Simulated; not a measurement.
# NClO₂: energies up the ladder

The task, for NClO₂: energies up the ladder.

Program: an electronic-structure code. Level of theory: the levels named in each step. These are calculated values, not measurements.

## 1. The structure to begin with

Bond lengths: O1–N2 1.164 Å, N2–O3 1.164 Å, N2–Cl4 1.894 Å. Angles: O1–N2–O3 134.4°, O1–N2–Cl4 112.8°, O3–N2–Cl4 112.8°.

Coordinates:

```xyz
4

O    -0.9557    1.2011   -0.0065
N    -0.6421    0.0805   -0.0003
O    -1.2227   -0.9279    0.0053
Cl    1.2367   -0.1557    0.0007
```

## 2. A rough first relaxation, PBE-D4/def2-SVP

input.yaml

```yaml
crystal:
  periodic: [false, false, false]
  atoms:
    - { symbol: O, position_ang: [-0.9557, 1.20109, -0.00654] }
    - { symbol: "N", position_ang: [-0.64207, 0.08052, -0.00033] }
    - { symbol: O, position_ang: [-1.22268, -0.92793, 0.00531] }
    - { symbol: Cl, position_ang: [1.23667, -0.15565, 0.0007] }
basis:
  gaussian: { orbitals: def2-SVP }
hamiltonian:
  xc: pbe
  dispersion: d4
relax:
  f_tol: 0.03
  max_steps: 200
```

Command:

```
$ dft run input.yaml --threads 4 --pin off --max-ram 10240MiB --backend cpu --events-out ev --progress --plain --runs-dir out
```

After this run come: Relaxation, PBE0-D4/def2-TZVPP; Frequencies, PBE0-D4/def2-TZVPP; Single point, PBE-D4/def2-TZVPP; Single point, r2SCAN-D4/def2-TZVPP; Single point, B3LYP-D4/def2-TZVPP; Single point, wB97M-V/def2-TZVPP; Single point, B2PLYP/def2-TZVPP; Single point, LDA/def2-TZVPP; Single point, PBE0-D4/def2-SVP; Single point, PBE-D4/def2-SVP; Single point, CCSD(T)/def2-TZVPP; Single point, CCSD(T)/def2-QZVPP; The cation of multiplicity 2 at the same geometry, PBE0-D4/def2-TZVPP; The cation of multiplicity 2 at the same geometry, PBE-D4/def2-TZVPP; The cation of multiplicity 2 at the same geometry, r2SCAN-D4/def2-TZVPP; The cation of multiplicity 2 at the same geometry, B3LYP-D4/def2-TZVPP; The cation of multiplicity 2 at the same geometry, wB97M-V/def2-TZVPP; The cation of multiplicity 2 at the same geometry, B2PLYP/def2-TZVPP; The cation of multiplicity 2 at the same geometry, CCSD(T)/def2-TZVPP; The cation of multiplicity 2 at the same geometry, CCSD(T)/def2-QZVPP.

**Question.** What will these runs give? Wanted: O1–N2 at PBE0-D4/def2-TZVPP; N2–O3 at PBE0-D4/def2-TZVPP; N2–Cl4 at PBE0-D4/def2-TZVPP; frequencies at PBE0-D4/def2-TZVPP; vertical ionisation energy, CCSD(T)/CBS.

**Answer**, as computed:

```
                               quantity             value
            O1–N2 at PBE0-D4/def2-TZVPP           1.180 Å
            N2–O3 at PBE0-D4/def2-TZVPP           1.180 Å
           N2–Cl4 at PBE0-D4/def2-TZVPP           1.847 Å
      frequencies at PBE0-D4/def2-TZVPP  403 to 1829 cm⁻¹
vertical ionisation energy, CCSD(T)/CBS         13.414 eV
```

A measured dipole moment of ClNO2 is 0.53 D (a printed reference work, data compilation); the calculated 0.44 D misses it by -17.0 %. That is PBE0-D4/def2-TZVPP. No mode is imaginary, so the geometry is a minimum. For the vertical ionisation energy, CCSD(T)/def2-QZVPP comes nearest to CCSD(T)/CBS (-0.11 eV) and PBE-D4/def2-TZVPP is farthest (-1.86 eV). A T1 diagnostic of 0.020 (charge +0) lies over the usual mark for one of the runs, a hint of some multireference character there. <S²> exceeds the pure value by up to 0.32: some mean fields break spin symmetry, which blurs their results.

**Sources of the measured values.**

The species is the free planar molecule with chlorine bound to nitrogen, not its isomer chlorine nitrite, ClONO. All values below are compiled in reference works.

The standard gas-phase enthalpy of formation from the elements is given as 12.6 kJ/mol [1], and evaluated data give 12.5 kJ/mol at 298 K [2]. At 0 K the listed values are 18.0 kJ/mol [2] and 4.20 ± 0.4 kcal/mol [3]; the second is about 18 kJ/mol, so the two agree within the stated uncertainty. The 0 K values are the simpler target for a calculation, but they include zero-point energy, which raises the formation enthalpy by roughly 13 kJ/mol over a purely electronic reaction energy. That correction is nearly as large as the quantity itself and cannot be omitted.

The total dipole moment is 0.53 ± 0.02 D, from gas-phase measurement [4]. It is small, and tests the magnitude of the calculated moment but not its direction.

The first ionisation energy is 11.84 eV, marked as less certain [5], and serves only as a coarse check.

The compiled geometry has N–O 1.24 ± 0.01 Å, N–Cl 1.79 ± 0.02 Å and an O–N–O angle of 126 ± 2° [6]. These are old values; the usual modern ones are about 1.20 Å, 1.84 Å and 131°. The differences exceed the stated uncertainties, so the older geometry is unsuitable for judging a calculated structure.

Sources

[1] a printed reference work, on thermochemical data of elements and inorganic compounds
[2] a printed reference work, on atmospheric reaction rates and gas-phase formation enthalpies
[3] a printed reference work, on enthalpies of formation of small gas molecules
[4] a printed reference work, on gas-phase electric dipole moments of inorganic molecules
[5] a printed reference work, on gas-phase ionization energies and ion thermochemistry of chlorine compounds
[6] a printed reference work, on bond lengths and angles of inorganic molecules

From a printed reference work, data compilation, for the gas of ClNO2: dipole moment 0.53 D.

Run times: 21 of the runs behind this (inputs of 4 atoms) needed 0.4 s to 2.8 min of wall time each (median 5.1 s), on 4 threads of Intel Xeon Platinum 8259CL (Skylake/Cascade Lake). Among them: PBE-D4/def2-SVP single point, 0.4 s; LDA/def2-TZVPP single point, 0.54 s; B3LYP-D4/def2-TZVPP single point, 0.94 s; wB97M-V/def2-TZVPP single point, 2.4 s; PBE0-D4/def2-TZVPP relaxation, 9.6 s; CCSD(T)/def2-QZVPP single point, 29 s. The times give a sense of scale, and aren't a controlled comparison. The hosts were shared with other jobs. The program was a development build.
